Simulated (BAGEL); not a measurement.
# Cl2 (chlorine) at HF/6-31G(d) (density fitting with qzvpp-jkfit, spherical functions)

What is the energy change on altering one bond length of Cl2 (chlorine) at HF/6-31G* (density fitting with qzvpp-jkfit, spherical functions)? 

Program for the calculation: BAGEL 1.2.2.

4 further runs of the same task are left out: 1 that didn't finish, 3 set aside as unsound or not needed. Runs told in other sessions of the task aren't counted.

**What is known from experiment.**

Molecular chlorine, $\mathrm{Cl_2}$: measured properties

Chlorine is a diatomic gas under ordinary conditions. The values below are compiled ones from reference works and describe the gaseous molecule.

Spectroscopy gives an equilibrium bond length of $0.1989\ \mathrm{nm}$ [7]. Another compilation has $1.99\ \text{Å}$ [2], and an old value from band spectra is $1.98\ \text{Å}$ [8]. The harmonic constant of the stretching vibration is listed as $559.7\ \mathrm{cm^{-1}}$ [2]. An older spectroscopic value of $564.9\ \mathrm{cm^{-1}}$ [7] is doubtful, since it lies above the usual harmonic constant of about $560\ \mathrm{cm^{-1}}$, and the observed fundamental is lower still.

The spectroscopic dissociation energy $D_0$ is $2.481\ \mathrm{eV}$ [7]. The bond dissociation energy at $298\ \mathrm{K}$, from thermochemical data, is $58.2\ \mathrm{kcal/mol}$ [5], or about $2.5\ \mathrm{eV}$; the same figure is also tabulated simply as the bond energy [6]. The value at $298\ \mathrm{K}$ is expected to exceed $D_0$ by about $0.04\ \mathrm{eV}$, because it includes the thermal enthalpy of the atoms and the molecule. A static calculation without spin-orbit coupling should give a well deeper than $D_0$ by roughly $0.1\ \mathrm{eV}$, about one third of it from zero-point energy and the rest from the spin-orbit lowering of the two free atoms.

The first ionization energy is given as $11.48 \pm 0.01\ \mathrm{eV}$ [1] and as $11.50\ \mathrm{eV}$ [2]. For the electron affinity there are two older values, $2.44\ \mathrm{eV}$ [13] and $2.5\ \mathrm{eV}$ [12]. Both are close to the accepted adiabatic affinity of about $2.4\ \mathrm{eV}$; the vertical affinity is much smaller, as the bond lengthens considerably in the anion.

The mean polarizability volume is $4.50\ \text{Å}^3$ from molar refraction [11]. Other compiled values are $4.6 \times 10^{-30}\ \mathrm{m^3}$ [10] and an older $46.1 \times 10^{-25}\ \mathrm{cm^3}$ [9], which agree with each other at about $4.6\ \text{Å}^3$.

The molar heat capacity of the gas at constant pressure is $34.13\ \mathrm{J\,K^{-1}\,mol^{-1}}$ at $288.15\ \mathrm{K}$ and $1\ \mathrm{atm}$ [4]. At constant volume it is $6.01\ \mathrm{cal\,K^{-1}\,mol^{-1}}$ at room temperature [3], slightly below the usual value of roughly $6.1$ in the same unit.

Sources

[1] a printed reference work, on ionization potentials of molecular species
[2] a printed reference work, on atomic polarizabilities and spectroscopic constants of diatomic molecules
[3] a printed reference work, on kinetic theory and specific heats of gases
[4] a printed reference work, on heat capacities of gases and energy equipartition
[5] a printed reference work, on bond dissociation energies of gaseous molecules
[6] a printed reference work, on lone pairs, electronegativity and diatomic bond energies
[7] a printed reference work, on molecular spectroscopy data for small molecules
[8] a printed reference work, on interatomic potentials and constants of diatomic molecules
[9] a printed reference work, on high-pressure gas chromatography with supercritical mobile phases
[10] a printed reference work, on induced dipole interactions and molecular polarizabilities
[11] a printed reference work, on dipole moments and polarizabilities of small molecules
[12] a printed reference work, on ionization and excitation processes in gas plasmas
[13] a printed reference work, on molecular dipole moments, polarizabilities and electron affinities

This is context; the session makes no direct comparison.

## 1. Starting point

Cl2 has 2 atoms, charge 0, and is taken as a singlet. As SMILES, `ClCl`. The coordinates come from a GFN2-xTB relaxation.

Bond lengths: Cl1–Cl2 2.016 Å.

## 2. The energy at HF/6-31G(d) (density fitting with qzvpp-jkfit, spherical functions)

input.json reads:

```json
{ "bagel": [

{
  "title": "molecule",
  "basis": "6-31gs.json",
  "df_basis": "qzvpp-jkfit",
  "angstrom": "true",
  "geometry": [
    { "atom": "Cl", "xyz": [    0.859850,   -0.286310,    0.440860 ] },
    { "atom": "Cl", "xyz": [   -0.859850,    0.286310,   -0.440860 ] }
  ]
},
{ "title": "hf" },
{ "title": "print", "file": "orbitals.molden", "orbitals": "true" }

]}
```

The basis set 6-31G* is read from a file made from the Basis Set Exchange's data (not shown).

Command:

```sh
$ BAGEL_NUM_THREADS=1 BAGEL input.json > input.out
```

The program printed:

```text
* using 1 threads per process

  ===============================================================
  ===============================================================

  *** Geometry ***

  { "atom" : "Cl", "xyz" : [      1.624881,     -0.541047,      0.833105 ] },
  { "atom" : "Cl", "xyz" : [     -1.624881,      0.541047,     -0.833105 ] },

  Number of auxiliary basis functions:      256

  Since a DF basis is specified, we compute 2- and 3-index integrals:
    o Being stored without compression. Storage requirement is 0.003 GB

  Number of basis functions:       36
  Number of electrons      :       34

    * METHOD: MOLECULE                             0.04

  *** RHF ***

  === Nuclear Repulsion ===
    75.8738341152

      * DIIS with orbital gradients will be used.

  === RHF iteration (6-31gs.json) ===
      0       -918.89903541          0.00900825           0.01
      1       -918.90816109          0.00253516           0.01
      2       -918.90892217          0.00062806           0.01
      3       -918.90899340          0.00004679           0.01
      4       -918.90899400          0.00000856           0.01
      5       -918.90899403          0.00000120           0.01
      6       -918.90899403          0.00000016           0.01
      7       -918.90899403          0.00000001           0.01
      8       -918.90899403          0.00000000           0.01
    * SCF iteration converged.

    * Permanent dipole moment:
           (    0.000000,    -0.000000,     0.000000) a.u.

    * METHOD: HF                                   0.09

    * METHOD: PRINT                                0.00

  ===============================================================
```

Wall time 0.38 s (1 thread of Arm Neoverse V2, shared host); peak memory 0.14 GiB.

## 3. The distorted shape at the same level

input.json reads:

```json
{ "bagel": [

{
  "title": "molecule",
  "basis": "6-31gs.json",
  "df_basis": "qzvpp-jkfit",
  "angstrom": true,
  "geometry": [
    { "atom": "Cl", "xyz": [       1.117844,      -0.372216,       0.573138 ] },
    { "atom": "Cl", "xyz": [      -0.859850,       0.286310,      -0.440860 ] }
  ]
},

{ "title": "hf" },

{ "title": "print", "file": "orbitals.molden", "orbitals": true }

]}
```

The basis set 6-31G* is read from a file made from the Basis Set Exchange's data (not shown).

Command:

```sh
$ BAGEL_NUM_THREADS=1 BAGEL input.json > input.out
```

The program printed:

```text
* using 1 threads per process

  ===============================================================
  ===============================================================

  *** Geometry ***

  { "atom" : "Cl", "xyz" : [      2.112419,     -0.703386,      1.083074 ] },
  { "atom" : "Cl", "xyz" : [     -1.624881,      0.541047,     -0.833105 ] },

  Number of auxiliary basis functions:      256

  Since a DF basis is specified, we compute 2- and 3-index integrals:
    o Being stored without compression. Storage requirement is 0.003 GB

  Number of basis functions:       36
  Number of electrons      :       34

    * METHOD: MOLECULE                             0.04

  *** RHF ***

  === Nuclear Repulsion ===
    65.9759458270

      * DIIS with orbital gradients will be used.

  === RHF iteration (6-31gs.json) ===
      0       -918.87612832          0.00622254           0.01
      1       -918.88202569          0.00159858           0.01
      2       -918.88241394          0.00039700           0.01
      3       -918.88244979          0.00002456           0.01
      4       -918.88244993          0.00000432           0.01
      5       -918.88244994          0.00000057           0.01
      6       -918.88244994          0.00000013           0.01
      7       -918.88244994          0.00000002           0.01
      8       -918.88244994          0.00000000           0.01
    * SCF iteration converged.

    * Permanent dipole moment:
           (   -0.000000,     0.000000,    -0.000000) a.u.

    * METHOD: HF                                   0.10

    * METHOD: PRINT                                0.00

  ===============================================================
```

It took 0.4 s on 1 thread of Arm Neoverse V2, shared host; peak memory 0.14 GiB.

## 4. What came out

Level: HF/6-31G* (density fitting with qzvpp-jkfit, spherical functions).

| quantity | value |
| --- | --- |
| first shape: total energy | -918.90899 Eh |
| first shape: dipole moment | 0.00 D |
| first shape: HOMO energy | -12.27 eV |
| first shape: LUMO energy | 0.67 eV |
| first shape: HOMO–LUMO gap | 12.94 eV |
| distorted shape: total energy | -918.88245 Eh |
| distorted shape: dipole moment | 0.00 D |
| distorted shape: HOMO energy | -12.93 eV |
| distorted shape: LUMO energy | -1.78 eV |
| distorted shape: HOMO–LUMO gap | 11.15 eV |
| energy change with the Cl1–Cl2 bond stretched from 2.016 to 2.318 Å | 0.722 eV |

**Reading.** With the Cl1–Cl2 bond stretched from 2.016 to 2.318 Å the energy rises by 0.72 eV (16.7 kcal/mol). The first shape isn't relaxed at this level, so the change isn't measured from a minimum.
